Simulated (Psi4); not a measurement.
**BCl3 (boron trichloride) at MP2/cc-pVDZ (density fitting, density fitting for correlation, sweep point 1)**

Aim: the vertical singlet–triplet gap of BCl3 (boron trichloride) at MP2/cc-pVDZ (density fitting, density fitting for correlation, sweep point 1), from 2 runs. The job is set up through a Python script.

The results are computed with Psi4 1.11.

**Experimental background.**

Boron trichloride is a planar, trigonal molecule (D₃h) in which three equal B–Cl σ bonds are supplemented by π donation from chlorine into the otherwise empty boron p orbital.

The bond length from gas electron diffraction is 1.742 Å [6]. An older compiled value, 1.72 ± 0.01 Å [5], is short against the modern distance of about 1.74 Å, and the diffraction value is to be preferred. Being averaged over vibration, the latter exceeds the equilibrium distance by some thousandths of an ångström, which matters at the precision quoted.

The π system and the chlorine lone pairs appear in compiled ultraviolet photoelectron data for the gas. The first ionisation, from the in-plane lone-pair orbital 1a₂′, has an adiabatic energy of 11.64 ± 0.02 eV and a vertical energy of 11.73 ± 0.01 eV [4]. For the band assigned to 1e″, the out-of-plane lone pairs, the corresponding energies are 12.19 ± 0.04 and 12.39 ± 0.02 eV [4]; this assignment is disputed, and another study gives the band to the in-plane orbital 3e′. The π-bonding orbital 1a₂″ follows at 14.22 ± 0.02 eV adiabatic and 14.42 ± 0.01 eV vertical [4]. The vertical energies are the ones to set beside a calculation that keeps the cation at the neutral geometry; the adiabatic ones call for a relaxed cation.

The strength of the bonds is reflected in the enthalpy of formation of the gas from the elements, compiled as −96.5 kcal/mol at 298 K [1, 2]. The value of −403.76 kJ/mol in another reference work [3] is the same figure in other units, so the three entries are best counted as one.

Sources

[1] a printed reference work, on thermochemical data for barium, beryllium, bismuth, boron compounds
[2] a printed reference work, on standard thermodynamic properties of inorganic and organic compounds
[3] a printed reference work, on standard thermodynamic data of inorganic and organic substances
[4] a printed reference work, on ultraviolet photoelectron ionization energies of small molecules
[5] a printed reference work, on bond lengths and angles of inorganic molecules
[6] a printed reference work, on gas-phase structures of small inorganic molecules

This is context; the session makes no direct comparison.

### Step 1. The system as given

BCl3 has 4 atoms, charge 0, and is taken as a singlet. SMILES: `ClB(Cl)Cl`. The coordinates come from a PBE0-D4/def2-TZVP relaxation.

Bond lengths: Cl1–B2 1.737 Å, B2–Cl3 1.737 Å, B2–Cl4 1.737 Å. Angles: Cl1–B2–Cl3 120.0°, Cl1–B2–Cl4 120.0°, Cl3–B2–Cl4 120.0°.

### Step 2. A single-point energy at MP2/cc-pVDZ (density fitting, density fitting for correlation, sweep point 1)

calc.py

```python
import psi4

psi4.set_memory('1600 MB')
psi4.set_num_threads(1)
psi4.set_output_file('psi4.out', False)

mol = psi4.geometry("""
0 1
Cl    -0.257920     0.516440     1.638340
B      0.000000     0.000000    -0.000010
Cl     0.942010    -1.423060    -0.324000
Cl    -0.684100     0.906610    -1.314320
symmetry c1
""")

psi4.set_options({
    'basis': 'cc-pVDZ',
    'puream': True,
    'scf_type': 'df',
    'num_frozen_docc': 16,
})

result, w = psi4.energy("mp2", molecule=mol, return_wfn=True)
print('E =', round(result, 9))
```

On the command line:

```console
$ python calc.py
```

psi4.out:

```text
Psi4 1.11 release

   => Loading Basis Set <=

    Name: CC-PVDZ
    Role: ORBITAL
    Keyword: BASIS

         ---------------------------------------------------------
                                   SCF
                              RHF Reference
                        1 Threads,   1525 MiB Core
         ---------------------------------------------------------

  ==> Geometry <==

    Molecular point group: c1
    Full point group: C1

    Geometry (in Angstrom), charge = 0, multiplicity = 1:

       Center              X                  Y                   Z               Mass
    ------------   -----------------  -----------------  -----------------  -----------------
         CL          -0.257916983256     0.516443016744     1.638334916278    34.968852682000
         B            0.000003016744     0.000003016744    -0.000015083722    11.009305360000
         CL           0.942013016744    -1.423056983256    -0.324005083722    34.968852682000
         CL          -0.684096983256     0.906613016744    -1.314325083722    34.968852682000

  Running in c1 symmetry.

  Rotational constants: A =      0.10651  B =      0.10651  C =      0.05325 [cm^-1]
  Rotational constants: A =   3193.14334  B =   3193.02928  C =   1596.54315 [MHz]
  Nuclear repulsion =  230.173161754506793

  Charge       = 0
  Multiplicity = 1
  Electrons    = 56
  Nalpha       = 28
  Nbeta        = 28

  ==> Algorithm <==

  SCF Algorithm Type is DF.
  DIIS enabled.
  MOM disabled.
  Fractional occupation disabled.
  Guess Type is SAD.
  Energy threshold   = 1.00e-08
  Density threshold  = 1.00e-08
  Integral threshold = 1.00e-12

  ==> Primary Basis <==

  Basis Set: CC-PVDZ
    Blend: CC-PVDZ
    Number of shells: 30
    Number of basis functions: 68
    Number of Cartesian functions: 72
    Spherical Harmonics?: true
    Max angular momentum: 2

   => Loading Basis Set <=

    Name: (CC-PVDZ AUX)
    Role: JKFIT
    Keyword: DF_BASIS_SCF

  ==> Integral Setup <==

  DFHelper Memory: AOs need 0.016 GiB; user supplied 1.118 GiB.
  SCF_SUBTYPE=INCORE selected. In-core MEM_DF algorithm will be used.
  Using in-core AOs.

  ==> MemDFJK: Density-Fitted J/K Matrices <==

    J tasked:                   Yes
    K tasked:                   Yes
    wK tasked:                   No
    Memory [MiB]:              1144
    Algorithm:                 Core
    Schwarz Cutoff:           1E-12
    Mask sparsity (%):       0.0000
    Fitting Condition:        1E-10

   => Auxiliary Basis Set <=

  Basis Set: (CC-PVDZ AUX)
    Blend: CC-PVDZ-JKFIT
    Number of shells: 132
    Number of basis functions: 406
    Number of Cartesian functions: 471
    Spherical Harmonics?: true
    Max angular momentum: 3

  Minimum eigenvalue in the overlap matrix is 1.2219058004E-02.
  Reciprocal condition number of the overlap matrix is 3.4162615511E-03.
    Using symmetric orthogonalization.

  ==> Pre-Iterations <==

  SCF Guess: Superposition of Atomic Densities via on-the-fly atomic UHF (no occupation information).

   -------------------------
    Irrep   Nso     Nmo
   -------------------------
     A         68      68
   -------------------------
    Total      68      68
   -------------------------

  ==> Iterations <==

                           Total Energy        Delta E     RMS |[F,P]|

   @DF-RHF iter SAD: -1403.20088103750777   -1.40320e+03   0.00000e+00
   @DF-RHF iter   1: -1403.29090775089662   -9.00267e-02   3.28881e-03 ADIIS/DIIS
   @DF-RHF iter   2: -1403.31515718899004   -2.42494e-02   1.72916e-03 ADIIS/DIIS
   @DF-RHF iter   3: -1403.32328470757056   -8.12752e-03   3.62759e-04 ADIIS/DIIS
   @DF-RHF iter   4: -1403.32397618771506   -6.91480e-04   1.00887e-04 ADIIS/DIIS
   @DF-RHF iter   5: -1403.32405291564919   -7.67279e-05   1.95504e-05 DIIS
   @DF-RHF iter   6: -1403.32405600011293   -3.08446e-06   3.56175e-06 DIIS
   @DF-RHF iter   7: -1403.32405610521005   -1.05097e-07   7.19036e-07 DIIS
   @DF-RHF iter   8: -1403.32405610890351   -3.69346e-09   7.07785e-08 DIIS
   @DF-RHF iter   9: -1403.32405610893284   -2.93312e-11   8.30904e-09 DIIS
  Energy and wave function converged.

  ==> Post-Iterations <==

    Orbital Energies [Eh]
    ---------------------

    Doubly Occupied:

       1A   -104.856590     2A   -104.856587     3A   -104.856586
       4A    -10.585668     5A    -10.585665     6A    -10.585627
       7A     -8.052875     8A     -8.052871     9A     -8.052869
      10A     -8.050310    11A     -8.050307    12A     -8.050305
      13A     -8.049867    14A     -8.049863    15A     -8.049861
      16A     -7.780247    17A     -1.184524    18A     -1.121870
      19A     -1.121864    20A     -0.706597    21A     -0.613460
      22A     -0.613457    23A     -0.556664    24A     -0.492921
      25A     -0.492919    26A     -0.483205    27A     -0.483202
      28A     -0.456445

    Virtual:

      29A      0.085000    30A      0.201810    31A      0.280468
      32A      0.280473    33A      0.380525    34A      0.380528
      35A      0.390387    36A      0.433885    37A      0.593833
      38A      0.593833    39A      0.652617    40A      0.652620
      41A      0.652670    42A      0.751888    43A      0.751890
      44A      0.773544    45A      0.773546    46A      0.786857
      47A      0.816564    48A      0.863793    49A      0.936269
      50A      0.936272    51A      0.956504    52A      0.959712
      53A      0.959714    54A      1.048338    55A      1.107781
      56A      1.107792    57A      1.108609    58A      1.131277
      59A      1.131287    60A      1.139093    61A      1.227499
      62A      1.403565    63A      1.403577    64A      1.564778
      65A      1.564786    66A      1.625805    67A      1.770794
      68A      1.770799

    Final Occupation by Irrep:
              A
    DOCC [    28 ]
    NA   [    28 ]
    NB   [    28 ]

  @DF-RHF Final Energy: -1403.32405610893284

   => Energetics <=

    Nuclear Repulsion Energy =            230.1731617545067934
    One-Electron Energy =               -2397.2079822335676909
    Two-Electron Energy =                 763.7107643701278903
    Total Energy =                      -1403.3240561089328367

Computation Completed

Properties will be evaluated at   0.000000,   0.000000,   0.000000 [a0]

Properties computed using the SCF density matrix

 Multipole Moments:

 ------------------------------------------------------------------------------------
     Multipole            Electronic (a.u.)      Nuclear  (a.u.)        Total (a.u.)
 ------------------------------------------------------------------------------------

 L = 1.  Multiply by 2.5417464519 to convert [e a0] to [Debye]
 Dipole X            :         -0.0000188           -0.0000020           -0.0000208
 Dipole Y            :          0.0000366           -0.0000020            0.0000345
 Dipole Z            :         -0.0000608            0.0000100           -0.0000507
 Magnitude           :                                                    0.0000648

 ------------------------------------------------------------------------------------

	total time  =          2 seconds =       0.03 minutes

  //>>>>>>>>>>>>>>>>>>>>>>>>>>>>>>>>>>>//
  //               DFMP2               //
  //<<<<<<<<<<<<<<<<<<<<<<<<<<<<<<<<<<<//

   => Loading Basis Set <=

    Name: (CC-PVDZ AUX)
    Role: RIFIT
    Keyword: DF_BASIS_MP2

	 --------------------------------------------------------
	                          DF-MP2
	      2nd-Order Density-Fitted Moller-Plesset Theory
	              RMP2 Wavefunction,   1 Threads

	 --------------------------------------------------------

   => Auxiliary Basis Set <=

  Basis Set: (CC-PVDZ AUX)
    Blend: CC-PVDZ-RI
    Number of shells: 90
    Number of basis functions: 284
    Number of Cartesian functions: 336
    Spherical Harmonics?: true
    Max angular momentum: 3

	 --------------------------------------------------------
	                 NBF =    68, NAUX =   284
	 --------------------------------------------------------
	   CLASS    FOCC     OCC    AOCC    AVIR     VIR    FVIR
	   PAIRS      16      28      12      40      40       0
	 --------------------------------------------------------

	-----------------------------------------------------------
	 ==================> DF-MP2 Energies <====================
	-----------------------------------------------------------
	 Reference Energy          =   -1403.3240561089328367 [Eh]
	 Singles Energy            =      -0.0000000000000000 [Eh]
	 Same-Spin Energy          =      -0.1358657521647078 [Eh]
	 Opposite-Spin Energy      =      -0.3495229782397871 [Eh]
	 Correlation Energy        =      -0.4853887304044949 [Eh]
	 Total Energy              =   -1403.8094448393374023 [Eh]
	-----------------------------------------------------------
	 ================> DF-SCS-MP2 Energies <==================
	-----------------------------------------------------------
	 SCS Same-Spin Scale       =       0.3333333333333333 [-]
	 SCS Opposite-Spin Scale   =       1.2000000000000000 [-]
	 SCS Same-Spin Energy      =      -0.0452885840549026 [Eh]
	 SCS Opposite-Spin Energy  =      -0.4194275738877445 [Eh]
	 SCS Correlation Energy    =      -0.4647161579426471 [Eh]
	 SCS Total Energy          =   -1403.7887722668754122 [Eh]
	-----------------------------------------------------------

	total time  =          0 seconds =       0.00 minutes
```

The script printed:

```text
E = -1403.809444839
```

Wall time 2.7 s (1 thread of AMD EPYC 7R43 (Zen 3), shared host); peak memory 0.26 GiB.

(Continued in part 2 of 2.)
